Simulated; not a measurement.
**F3P (phosphorus trifluoride), step by step**

Aim: a point of an energy scan (HF/aug-cc-pVDZ), then a point of an energy scan (HF/aug-cc-pVDZ), then a point of an energy scan (UHF/aug-cc-pVDZ), then a point of an energy scan (UHF/aug-cc-pVDZ) of F3P (phosphorus trifluoride). 

The results are computed with an electronic-structure code.

**Experimental background.**

These values describe the free PF₃ molecule in the gas phase, a pyramidal symmetric top, and all come from reference works. The rotational constant for the axes perpendicular to the symmetry axis (A = B) is 7819.9 MHz, compiled from rotational spectroscopy [5]. Another compilation gives 0.260847 cm⁻¹ [4], which on conversion agrees to about 0.1 MHz.

All four fundamentals appear in two compilations each. The symmetric stretch ν₁ (A₁) is put at 893.2 cm⁻¹ [2] and 892 cm⁻¹ [3], and the symmetric bend ν₂ (A₁) at 486.5 cm⁻¹ [2] and 487 cm⁻¹ [3]. The degenerate stretch ν₃ (E) is put at 858.4 cm⁻¹ [2] and 860 cm⁻¹ [1], and the degenerate bend ν₄ (E) at 345.6 cm⁻¹ [2] and 344 cm⁻¹ [1]. Within each pair the difference is below 2 cm⁻¹. Because these are observed fundamentals, harmonic wavenumbers calculated for the static molecule should lie higher, by roughly 10 cm⁻¹ for the stretches.

The dipole moment is given as 1.03 D [9] and 1.0 D [7]. For the geometry, one work gives a P–F length of 157 pm and an F–P–F angle of 97.7° [6]. Another gives a length of 1.56 Å, from gas electron diffraction or microwave work [8].

The first ionisation energy is 12.30 eV [13]. This matches the vertical energy usually reported for PF₃; the adiabatic energy is lower. The electron affinity is given as −1 eV [13], the negative sign meaning that the anion lies above the neutral molecule and a free electron.

The enthalpy of formation is less settled. The standard value for the gas is given as −958.4 kJ/mol [10], whereas other compilations have about −919 kJ/mol. A value of −944.8 kJ/mol, derived from the reaction of CaF₂ with PCl₃ [12], is 13.6 kJ/mol less negative than the first. An older value for the ideal gas, formed from the elements at 0 K, is −224.0 ± 0.9 kcal/mol [11]. Any comparison must use the same reference form of phosphorus, since red phosphorus lies below white by roughly 18 kJ/mol per mole of atoms.

Three geometric values are doubtful. A P–F length of 1.54 Å [7] is an old value and is short against the usual 1.57 Å. The accompanying F–P–F angle of 104° [7] is also old and is clearly too wide, the usual angle being about 97.8°. An angle of 96.9°, from gas electron diffraction or microwave work [8], is much closer but still slightly low, and later gas-phase work favours the larger angle.

Sources

[1] a printed reference work, on vibrational frequencies and rotational constants of small molecules
[2] a printed reference work, on vibrational frequencies of pyramidal inorganic molecules and ions
[3] a printed reference work, on rotational constants, vibrational frequencies and rotation barriers of molecules
[4] a printed reference work, on rotational constants and geometries of four-atomic molecules
[5] a printed reference work, on rotational energy levels of symmetric rotor molecules
[6] a printed reference work, on bonding and geometry of period 3 fluorides
[7] a printed reference work, on dipole moments and bond data of small molecules
[8] a printed reference work, on shapes of AB3 molecules and bond angles
[9] a printed reference work, on dielectric and dipole properties of inorganic substances
[10] a printed reference work, on standard thermodynamic properties of inorganic substances
[11] a printed reference work, on enthalpies of formation of small gas molecules
[12] a printed reference work, on thermochemistry and electrode potentials of phosphorus compounds
[13] a printed reference work, on absolute electronegativity and hardness of atoms and ligands

This is context; the session makes no direct comparison.

## (1) The structure to begin with

The species is F3P (4 atoms), typed as a singlet with charge 0. As SMILES, `FP(F)F`. The shape is that of a PBE0-D4/def2-TZVP optimisation.

Bond lengths: F1–P2 1.572 Å, P2–F3 1.572 Å, P2–F4 1.572 Å. Angles: F1–P2–F3 97.6°, F1–P2–F4 97.6°, F3–P2–F4 97.6°.

## (2) A point of an energy scan at HF/aug-cc-pVDZ (held atoms (3, 2), held distance 1.6502 angstrom) (run 1)

File in.yaml:

```yaml
crystal:
  periodic: [false, false, false]
  atoms:
    - {symbol: F, position_ang: [0.834400, -0.663200, 0.874500]}
    - {symbol: P, position_ang: [-0.297500, 0.314600, 0.392300]}
    - {symbol: F, position_ang: [-1.061900, -0.696500, -0.536900]}
    - {symbol: F, position_ang: [0.525000, 1.045200, -0.730000]}
basis:
  gaussian:
    orbitals: aug-cc-pVDZ
total_charge: 0
magnetization:
  spin_polarized: false
hamiltonian:
  xc: hf
relax:
  max_steps: 60
  constraints: [{distance: [2, 1], at: 1.6502}]
```

Run with:

```sh
$ dft run in.yaml --threads 1 --pin off --max-ram 2610MiB --events-out events.jsonl --progress --plain --runs-dir runs
```

Output, cut to the lines that bear on the results:

```text
Warning: RAYON_NUM_THREADS=1 ignored (pool sized by the plan → 1); use --threads N
[...]
Functional definition: HF
  name "HF"
[...]
976 factors; integrals over basis functions are off by at most 2.2e-4 eV
[...]
mean field -17392.95270085 eV, -639.1792223896 hartree, gradient 2.5e-5 eV, S^2 0.000000; 0 other end points of the search recorded, 0 dependent functions left out
[...]
reference -17392.95270085 eV, -639.1792223896 hartree; 21, 21 occupied and 75, 75 virtual orbitals, 976 factors
relax step   1: F+E_penalty+E_count = -17392.95270085 eV  Δ(F+E_penalty+E_count) = +0.000e0 eV  max|allowed force component| = 9.509e-1 eV/Å  Δτ_max = 0.0000 Å  (31 SCF iters, accepted)
[...]
relax step   2: F+E_penalty+E_count = -17392.96205276 eV  Δ(F+E_penalty+E_count) = -9.352e-3 eV  max|allowed force component| = 5.526e-1 eV/Å  Δτ_max = 0.0054 Å  (33 SCF iters, accepted)
[...]
relax step   3: F+E_penalty+E_count = -17392.96698997 eV  Δ(F+E_penalty+E_count) = -4.937e-3 eV  max|allowed force component| = 9.869e-3 eV/Å  Δτ_max = 0.0080 Å  (33 SCF iters, accepted)
  distance F 2 - P 1 held at 1.650200 Å   reaction = +1.8801e0 eV/Å
976 factors; integrals over basis functions are off by at most 2.2e-4 eV
[...]
mean field -17392.96698997 eV, -639.1797475051 hartree, gradient 1.6e-5 eV, S^2 0.000000; 1 other end points of the search recorded, 0 dependent functions left out
[...]
reference -17392.96698997 eV, -639.1797475051 hartree; 21, 21 occupied and 75, 75 virtual orbitals, 976 factors
Total energy: -17392.96698997 eV, -639.1797475051 hartree
Atom 0 at     0.845323    -0.664673     0.876993 Å, force     0.007223    -0.001187     0.000860 eV/Å
Atom 1 at    -0.291680     0.339167     0.417325 Å, force    -0.917662    -1.211148    -1.112645 eV/Å
Atom 2 at    -1.088474    -0.724177    -0.561236 Å, force     0.903851     1.210082     1.114155 eV/Å
Atom 3 at     0.534831     1.049783    -0.733183 Å, force     0.006588     0.002254    -0.002370 eV/Å
Dipole moment:    -0.108548     0.226574     0.262179 e Å
```

Run time: 7.2 s. Hardware: 1 thread of Arm Neoverse V1, shared host; peak memory 0.17 GiB.

## (3) A point of an energy scan at HF/aug-cc-pVDZ (held atoms (3, 2), held distance 1.9645 angstrom) (run 2)

File job.yaml:

```yaml
crystal:
  periodic: [false, false, false]
  atoms:
    - {symbol: F, position_ang: [0.845323, -0.664673, 0.876993]}
    - {symbol: P, position_ang: [-0.291680, 0.339167, 0.417325]}
    - {symbol: F, position_ang: [-1.088474, -0.724177, -0.561236]}
    - {symbol: F, position_ang: [0.534831, 1.049783, -0.733183]}
basis:
  gaussian: {orbitals: aug-cc-pVDZ}
hamiltonian: {xc: hf}
relax: {max_steps: 60, constraints: [{distance: [2, 1], at: 1.9645}]}
```

Run with:

```sh
$ dft run job.yaml --threads 1 --pin off --max-ram 2610MiB --events-out events.jsonl --progress --plain --runs-dir runs
```

Output, cut to the lines that bear on the results:

```text
Warning: RAYON_NUM_THREADS=1 ignored (pool sized by the plan → 1); use --threads N
[...]
Functional definition: HF
  name "HF"
[...]
979 factors; integrals over basis functions are off by at most 2.8e-4 eV
[...]
mean field -17391.61613261 eV, -639.1301044125 hartree, gradient 1.2e-5 eV, S^2 0.000000; 0 other end points of the search recorded, 0 dependent functions left out
[...]
reference -17391.61613261 eV, -639.1301044125 hartree; 21, 21 occupied and 75, 75 virtual orbitals, 979 factors
relax step   1: F+E_penalty+E_count = -17391.61613261 eV  Δ(F+E_penalty+E_count) = +0.000e0 eV  max|allowed force component| = 6.090e-1 eV/Å  Δτ_max = 0.0000 Å  (36 SCF iters, accepted)
[...]
relax step   4: F+E_penalty+E_count = -17391.66933556 eV  Δ(F+E_penalty+E_count) = -7.117e-4 eV  max|allowed force component| = 5.823e-2 eV/Å  Δτ_max = 0.0026 Å  (37 SCF iters, accepted)
[...]
relax step   5: F+E_penalty+E_count = -17391.66941265 eV  Δ(F+E_penalty+E_count) = -7.709e-5 eV  max|allowed force component| = 3.840e-3 eV/Å  Δτ_max = 0.0012 Å  (36 SCF iters, accepted)
  distance F 2 - P 1 held at 1.964500 Å   reaction = +5.1839e0 eV/Å
979 factors; integrals over basis functions are off by at most 3.0e-4 eV
[...]
mean field -17391.66941265 eV, -639.1320624179 hartree, gradient 2.3e-5 eV, S^2 0.000000; 1 other end points of the search recorded, 0 dependent functions left out
[...]
reference -17391.66941265 eV, -639.1320624179 hartree; 21, 21 occupied and 75, 75 virtual orbitals, 979 factors
Total energy: -17391.66941265 eV, -639.1320624179 hartree
Atom 0 at     0.877645    -0.635347     0.894910 Å, force     0.001961     0.000793    -0.001691 eV/Å
Atom 1 at    -0.220135     0.405864     0.474544 Å, force    -2.657917    -3.293609    -2.994381 eV/Å
Atom 2 at    -1.225922    -0.842586    -0.660808 Å, force     2.653612     3.294140     2.995777 eV/Å
Atom 3 at     0.568411     1.072169    -0.708747 Å, force     0.002344    -0.001324     0.000296 eV/Å
Dipole moment:     0.169555     0.504975     0.504983 e Å
```

It took 11 s on 1 thread of Arm Neoverse V1, shared host; peak memory 0.17 GiB.

## (4) A point of an energy scan at UHF/aug-cc-pVDZ (held atoms (3, 2), held distance 2.3575 angstrom) (run 3)

File job.yaml:

```yaml
crystal:
  periodic: [false, false, false]
  atoms:
    - {symbol: F, position_ang: [0.877645, -0.635347, 0.894910]}
    - {symbol: P, position_ang: [-0.220135, 0.405864, 0.474544]}
    - {symbol: F, position_ang: [-1.225922, -0.842586, -0.660808]}
    - {symbol: F, position_ang: [0.568411, 1.072169, -0.708747]}
basis:
  gaussian:
    orbitals: aug-cc-pVDZ
magnetization:
  spin_polarized: true
  initial_magnetization: 0
relax:
  max_steps: 60
  constraints: [{distance: [2, 1], at: 2.3575}]
hamiltonian:
  xc: hf
```

Run with:

```sh
$ dft run job.yaml --threads 1 --pin off --max-ram 2610MiB --events-out events.jsonl --progress --plain --runs-dir runs
```

Output, cut to the lines that bear on the results:

```text
Warning: RAYON_NUM_THREADS=1 ignored (pool sized by the plan → 1); use --threads N
[...]
Functional definition: HF
  name "HF"
[...]
980 factors; integrals over basis functions are off by at most 3.9e-4 eV
[...]
mean field -17389.83129406 eV, -639.0645128058 hartree, gradient 1.4e-5 eV, S^2 0.641668; 3 other end points of the search recorded, 0 dependent functions left out
[...]
reference -17389.83129406 eV, -639.0645128058 hartree; 21, 21 occupied and 75, 75 virtual orbitals, 980 factors
relax step   1: F+E_penalty+E_count = -17389.83129406 eV  Δ(F+E_penalty+E_count) = +0.000e0 eV  max|allowed force component| = 9.051e-1 eV/Å  Δτ_max = 0.0000 Å  (303 SCF iters, accepted)
[...]
relax step   5: F+E_penalty+E_count = -17389.91906180 eV  Δ(F+E_penalty+E_count) = -1.632e-3 eV  max|allowed force component| = 1.275e-1 eV/Å  Δτ_max = 0.0133 Å  (70 SCF iters, accepted)
[...]
relax step   6: F+E_penalty+E_count = -17389.91944091 eV  Δ(F+E_penalty+E_count) = -3.791e-4 eV  max|allowed force component| = 2.312e-3 eV/Å  Δτ_max = 0.0026 Å  (62 SCF iters, accepted)
  distance F 2 - P 1 held at 2.357500 Å   reaction = +1.9835e0 eV/Å
980 factors; integrals over basis functions are off by at most 4.6e-4 eV
[...]
mean field -17389.91944091 eV, -639.0677521427 hartree, gradient 2.0e-5 eV, S^2 0.640434; 4 other end points of the search recorded, 0 dependent functions left out
[...]
reference -17389.91944091 eV, -639.0677521427 hartree; 21, 21 occupied and 75, 75 virtual orbitals, 980 factors
Total energy: -17389.91944091 eV, -639.0677521427 hartree
Atom 0 at     0.953614    -0.592724     0.941865 Å, force     0.001149    -0.000379    -0.000520 eV/Å
Atom 1 at    -0.152143     0.465891     0.525349 Å, force    -1.088375    -1.235778    -1.105936 eV/Å
Atom 2 at    -1.442971    -1.003771    -0.790578 Å, force     1.086096     1.236433     1.107073 eV/Å
Atom 3 at     0.641498     1.130703    -0.676737 Å, force     0.001130    -0.000276    -0.000617 eV/Å
Dipole moment:     0.018164     0.346167     0.365083 e Å
```

It took 32 s on 1 thread of Arm Neoverse V1, shared host; peak memory 0.27 GiB.

## (5) A point of an energy scan at UHF/aug-cc-pVDZ (held atoms (3, 2), held distance 2.8289 angstrom) (run 4)

File run.yaml:

```yaml
crystal:
  periodic: [false, false, false]
  atoms:
    - symbol: F
      position_ang: [0.953614, -0.592724, 0.941865]
    - symbol: P
      position_ang: [-0.152143, 0.465891, 0.525349]
    - symbol: F
      position_ang: [-1.442971, -1.003771, -0.790578]
    - symbol: F
      position_ang: [0.641498, 1.130703, -0.676737]
basis:
  gaussian:
    orbitals: aug-cc-pVDZ
magnetization:
  spin_polarized: true
hamiltonian:
  xc: hf
relax:
  max_steps: 60
  constraints: [{distance: [2, 1], at: 2.8289}]
```

Run with:

```sh
$ dft run run.yaml --threads 1 --pin off --max-ram 2610MiB --events-out events.jsonl --progress --plain --runs-dir runs
```

Output, cut to the lines that bear on the results:

```text
Warning: RAYON_NUM_THREADS=1 ignored (pool sized by the plan → 1); use --threads N
[...]
Functional definition: HF
  name "HF"
[...]
981 factors; integrals over basis functions are off by at most 1.6e-4 eV
[...]
mean field -17389.51321695 eV, -639.0528236877 hartree, gradient 5.6e-6 eV, S^2 0.973679; 6 other end points of the search recorded, 0 dependent functions left out
[...]
reference -17389.51321695 eV, -639.0528236877 hartree; 21, 21 occupied and 75, 75 virtual orbitals, 981 factors
relax step   1: F+E_penalty+E_count = -17389.51321695 eV  Δ(F+E_penalty+E_count) = +0.000e0 eV  max|allowed force component| = 1.139e0 eV/Å  Δτ_max = 0.0000 Å  (360 SCF iters, accepted)
[...]
relax step   5: F+E_penalty+E_count = -17389.55975739 eV  Δ(F+E_penalty+E_count) = -1.231e-5 eV  max|allowed force component| = 5.481e-2 eV/Å  Δτ_max = 0.0282 Å  (61 SCF iters, accepted)
[...]
relax step   6: F+E_penalty+E_count = -17389.56001400 eV  Δ(F+E_penalty+E_count) = -2.566e-4 eV  max|allowed force component| = 2.747e-3 eV/Å  Δτ_max = 0.0125 Å  (63 SCF iters, accepted)
  distance F 2 - P 1 held at 2.828900 Å   reaction = +2.1571e-1 eV/Å
981 factors; integrals over basis functions are off by at most 1.6e-4 eV
[...]
mean field -17389.56001400 eV, -639.0545434473 hartree, gradient 5.7e-6 eV, S^2 0.968507; 6 other end points of the search recorded, 0 dependent functions left out
[...]
reference -17389.56001400 eV, -639.0545434473 hartree; 21, 21 occupied and 75, 75 virtual orbitals, 981 factors
Total energy: -17389.56001400 eV, -639.0545434473 hartree
Atom 0 at     1.058088    -0.526039     1.006101 Å, force    -0.002109     0.000601    -0.000629 eV/Å
Atom 1 at    -0.074545     0.519680     0.567660 Å, force    -0.123266    -0.131536    -0.116285 eV/Å
Atom 2 at    -1.727139    -1.204050    -0.949033 Å, force     0.127185     0.131978     0.116000 eV/Å
Atom 3 at     0.743593     1.210508    -0.624828 Å, force    -0.001811    -0.001043     0.000914 eV/Å
Dipole moment:    -0.226232     0.111224     0.162051 e Å
```

It took 37 s on 1 thread of Arm Neoverse V1, shared host; peak memory 0.27 GiB.

## (6) Summary of results

| quantity | value |
| --- | --- |
| run 1, HF/aug-cc-pVDZ: total energy | -639.17975 Eh |
| run 1, HF/aug-cc-pVDZ: dipole moment | 1.74 D |
| run 2, HF/aug-cc-pVDZ: total energy | -639.13206 Eh |
| run 2, HF/aug-cc-pVDZ: dipole moment | 3.53 D |
| run 3, UHF/aug-cc-pVDZ: total energy | -639.06775 Eh |
| run 3, UHF/aug-cc-pVDZ: dipole moment | 2.42 D |
| run 3, UHF/aug-cc-pVDZ: ⟨S²⟩ | 0.640 |
| run 4, UHF/aug-cc-pVDZ: total energy | -639.05454 Eh |
| run 4, UHF/aug-cc-pVDZ: dipole moment | 1.44 D |
| run 4, UHF/aug-cc-pVDZ: ⟨S²⟩ | 0.969 |

In words: Mulliken charges (run 2, HF/aug-cc-pVDZ) run from -0.64 on F3 to +1.85 on P2; in a basis this large or diffuse they mean little. ⟨S²⟩ (run 3, UHF/aug-cc-pVDZ) is 0.64 where a pure singlet has 0.00: the reference is spin-contaminated. ⟨S²⟩ (run 4, UHF/aug-cc-pVDZ) is 0.97 where a pure singlet has 0.00: the reference is spin-contaminated.
